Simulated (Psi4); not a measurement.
# A workflow on CH6Si (methylsilane), part 2 of 2

Psi4 1.11. Earlier steps stand in the parts before.

### 3 Vibrational wavenumbers at HF-3c/MINIX (run 2)

Input file ch6si.xyz:

```xyz
8
CH6Si
C     -0.184912     0.244252    -0.957987
Si     0.164344    -0.217092     0.851467
H     -1.233575     0.120416    -1.198899
H      0.384086    -0.377631    -1.638113
H      0.078455     1.275691    -1.157588
H     -0.624504     0.645862     1.764931
H      1.604862    -0.040197     1.159697
H     -0.203023    -1.632479     1.102682
```

Input file calc.py:

```python
import psi4

psi4.set_memory('1600 MB')
psi4.set_num_threads(1)
psi4.set_output_file('psi4.out', False)

with open('ch6si.xyz') as f:
    atoms = ''.join(f.readlines()[2:])
geom = psi4.geometry('0 1\n' + atoms + 'symmetry c1')

options = {'t': 400.0, 'rotational_symmetry_number': 3, 'scf_type': 'pk'}
psi4.set_options(options)

e_tot = psi4.frequency('hf-3c')
print('E =', round(e_tot, 9))
for k in ('ZPVE', 'ENTHALPY', 'GIBBS FREE ENERGY'):
    print(f'{k}: {psi4.variable(k):.8f} Eh')
for k, v in sorted(psi4.core.scalar_variables().items()):
    print(f'{k:45s} {v:18.10f}')
```

Run with:

```console
python calc.py
```

psi4.out, shortened:

```text
[...]
  Running in c1 symmetry.
[...]
  Nuclear repulsion =   62.494996232529338
[...]
  Multiplicity = 1
[...]
  Nalpha       = 13
  Nbeta        = 13
[...]
    Number of basis functions: 25
[...]
   @RHF iter   1:  -328.49646848480205   -1.92037e+00   3.79951e-03 DIIS/ADIIS
[...]
  -Total Gradient:
     Atom            X                  Y                   Z
    ------   -----------------  -----------------  -----------------
       1        0.000031555178    -0.000042215392     0.000165066220
       2       -0.000006671669     0.000008178223    -0.000032233218
       3       -0.000100802760     0.000009123498    -0.000094934854
       4        0.000032279384    -0.000032325904    -0.000131023384
       5        0.000007551346     0.000104341959    -0.000091617876
       6       -0.000036144762     0.000037820168     0.000084548658
       7        0.000085290423     0.000000948789     0.000051667771
       8       -0.000013057140    -0.000085871340     0.000048526683
[...]
   @RHF iter   8:  -328.50789072096302   -5.17275e-12   7.72132e-09 DIIS
[...]
  @RHF Final Energy:  -328.50789072096302
   => Energetics <=
    Nuclear Repulsion Energy =             62.4949962325293384
    One-Electron Energy =                -577.9914752532050670
    Two-Electron Energy =                 186.9746805726501009
    Total Energy =                       -328.5078907209630756
[...]
  ==> Harmonic Vibrational Analysis <==
[...]
  Freq [cm^-1]                 193.7852            598.5886            598.5895
[...]
  IR activ [km/mol]             0.0000              4.3639              4.3639
[...]
  Freq [cm^-1]                 776.7708           1044.1096           1044.1104
[...]
  IR activ [km/mol]             3.1473             91.2587             91.2577
[...]
  Freq [cm^-1]                1066.7639           1089.1465           1089.1469
[...]
  IR activ [km/mol]            210.4111            43.6729             43.6739
[...]
  Freq [cm^-1]                1594.5160           1744.6485           1744.6490
[...]
  IR activ [km/mol]            14.2512              4.4142              4.4142
[...]
  Freq [cm^-1]                2609.0334           2635.1386           2635.1410
[...]
  IR activ [km/mol]             0.0928              0.0148              0.0148
[...]
  Freq [cm^-1]                3539.0405           3673.9023           3673.9049
[...]
  IR activ [km/mol]            47.3283             41.5410             41.5410
[...]
```

The script printed:

```text
Warning: used thermodynamics relations inappropriate for low-frequency modes: ['193.7852' '598.5886' '598.5895']
E = -328.507890721
ZPVE: 0.07142280 Eh
ENTHALPY: -328.42898483 Eh
GIBBS FREE ENERGY: -328.47041762 Eh
CURRENT ENERGY                                   -328.5078907210
CURRENT REFERENCE ENERGY                         -328.5078907210
DD SOLVATION ENERGY                                 0.0000000000
DISPERSION CORRECTION ENERGY                        0.0139077271
ENTHALPY                                         -328.4289848347
ENTHALPY CORRECTION                                 0.0789058862
GIBBS FREE ENERGY                                -328.4704176205
GIBBS FREE ENERGY CORRECTION                        0.0374731005
HF KINETIC ENERGY                                 327.7388288706
HF POTENTIAL ENERGY                              -656.2467195916
HF TOTAL ENERGY                                  -328.5217984480
HF VIRIAL RATIO                                     2.0023465692
HF3C DISPERSION CORRECTION ENERGY                  -0.0217262841
NUCLEAR REPULSION ENERGY                           62.4949962325
ONE-ELECTRON ENERGY                              -577.9914752532
PCM POLARIZATION ENERGY                             0.0000000000
PE ENERGY                                           0.0000000000
SCF ITERATION ENERGY                             -328.5078907210
SCF ITERATIONS                                      8.0000000000
SCF TOTAL ENERGY                                 -328.5078907210
THERMAL ENERGY                                   -328.4302515589
THERMAL ENERGY CORRECTION                           0.0776391620
TWO-ELECTRON ENERGY                               186.9746805727
ZERO K ENTHALPY                                  -328.4364679213
ZPVE                                                0.0714227997
```

It took 5.4 s on 1 thread of AMD EPYC 7B13 (Zen 3), shared host; peak memory 0.22 GiB.

### 4 A single-point energy at CCSD(T)/cc-pVDZ (run 3)

Input file job.inp:

```
memory 1.6 GB

molecule {
  0 1
  C     -0.184912     0.244252    -0.957987
  Si     0.164344    -0.217092     0.851467
  H     -1.233575     0.120416    -1.198899
  H      0.384086    -0.377631    -1.638113
  H      0.078455     1.275691    -1.157588
  H     -0.624504     0.645862     1.764931
  H      1.604862    -0.040197     1.159697
  H     -0.203023    -1.632479     1.102682
}

set basis cc-pVDZ
set reference rhf
set scf_type pk
set freeze_core true

e, wfn = energy('ccsd(t)', return_wfn=True)
print_variables()
```

Run with:

```console
psi4 job.inp job.out -n 1
```

job.out, shortened:

```text
[...]
  Running in c1 symmetry.
[...]
  Nuclear repulsion =   62.494996232529338
[...]
  Multiplicity = 1
[...]
  Nalpha       = 13
  Nbeta        = 13
[...]
    Number of basis functions: 62
[...]
   @RHF iter   1:  -330.22371771759902   -5.65069e-01   4.90404e-03 ADIIS/DIIS
[...]
   @RHF iter  10:  -330.29108503852990    0.00000e+00   1.54984e-09 DIIS
[...]
    Orbital Energies [Eh]
    ---------------------
    Doubly Occupied:
       1A    -68.774055     2A    -11.215333     3A     -6.123673
       4A     -4.229705     5A     -4.229705     6A     -4.229374
       7A     -0.949597     8A     -0.701536     9A     -0.563285
      10A     -0.563285    11A     -0.467616    12A     -0.467616
      13A     -0.451276
[...]
  @RHF Final Energy:  -330.29108503852990
   => Energetics <=
    Nuclear Repulsion Energy =             62.4949962325293384
    One-Electron Energy =                -579.6400496288435988
    Two-Electron Energy =                 186.8539683577842823
    Total Energy =                       -330.2910850385299000
[...]
 Multipole Moments:
 ------------------------------------------------------------------------------------
     Multipole            Electronic (a.u.)      Nuclear  (a.u.)        Total (a.u.)
 ------------------------------------------------------------------------------------
 L = 1.  Multiply by 2.5417464519 to convert [e a0] to [Debye]
 Dipole X            :          0.2341013           -0.2831533           -0.0490520
 Dipole Y            :         -0.3092452            0.3740366            0.0647914
 Dipole Z            :          1.2129077           -1.4670292           -0.2541215
 Magnitude           :                                                    0.2667991
[...]
      * MP2 total energy                      = -330.549641114660687
[...]
      * CCSD total energy                     = -330.592581822340264
[...]
      * CCSD(T) total energy                  = -330.599568607741503
[...]
```

Run time: 18 s. Hardware: 1 thread of AMD EPYC 7B13 (Zen 3), shared host; peak memory 0.31 GiB.

### 5 What came out

What follows sums up all 2 parts.

```
                                                                  quantity             value
                               run 1, HF-3c/MINIX: total energy at the end     -328.50784 Eh
                                         run 1, HF-3c/MINIX: dipole moment            0.38 D
                                           run 1, HF-3c/MINIX: HOMO energy         -12.08 eV
                                           run 1, HF-3c/MINIX: LUMO energy           8.94 eV
                                         run 1, HF-3c/MINIX: HOMO–LUMO gap          21.02 eV
                                          run 2, HF-3c/MINIX: total energy     -328.50789 Eh
                            run 2, HF-3c/MINIX: lowest harmonic wavenumber          194 cm⁻¹
                           run 2, HF-3c/MINIX: highest harmonic wavenumber         3674 cm⁻¹
                                     run 2, HF-3c/MINIX: zero-point energy      187.5 kJ/mol
run 2, HF-3c/MINIX: ideal-gas entropy at 400 K (symmetry number 3 as used)  65.0 cal/(mol K)
                                      run 3, CCSD(T)/cc-pVDZ: total energy     -330.59957 Eh
               run 3, CCSD(T)/cc-pVDZ: HOMO energy (Hartree–Fock orbitals)         -12.28 eV
               run 3, CCSD(T)/cc-pVDZ: LUMO energy (Hartree–Fock orbitals)           4.32 eV
             run 3, CCSD(T)/cc-pVDZ: HOMO–LUMO gap (Hartree–Fock orbitals)          16.60 eV
       run 3, CCSD(T)/cc-pVDZ: correlation energy (6 core orbitals frozen)        -308.5 mEh
                                    run 3, CCSD(T)/cc-pVDZ: (T) correction         -6.99 mEh
                                     run 3, CCSD(T)/cc-pVDZ: T1 diagnostic             0.009
```

What this shows: The optimisation (run 1, HF-3c/MINIX) took 3 steps and changed the energy by -0.018 eV. All 18 modes (run 2, HF-3c/MINIX) are real, so the shape is a minimum at this level. The triples (run 3, CCSD(T)/cc-pVDZ) make up 2.3 % of the correlation energy.
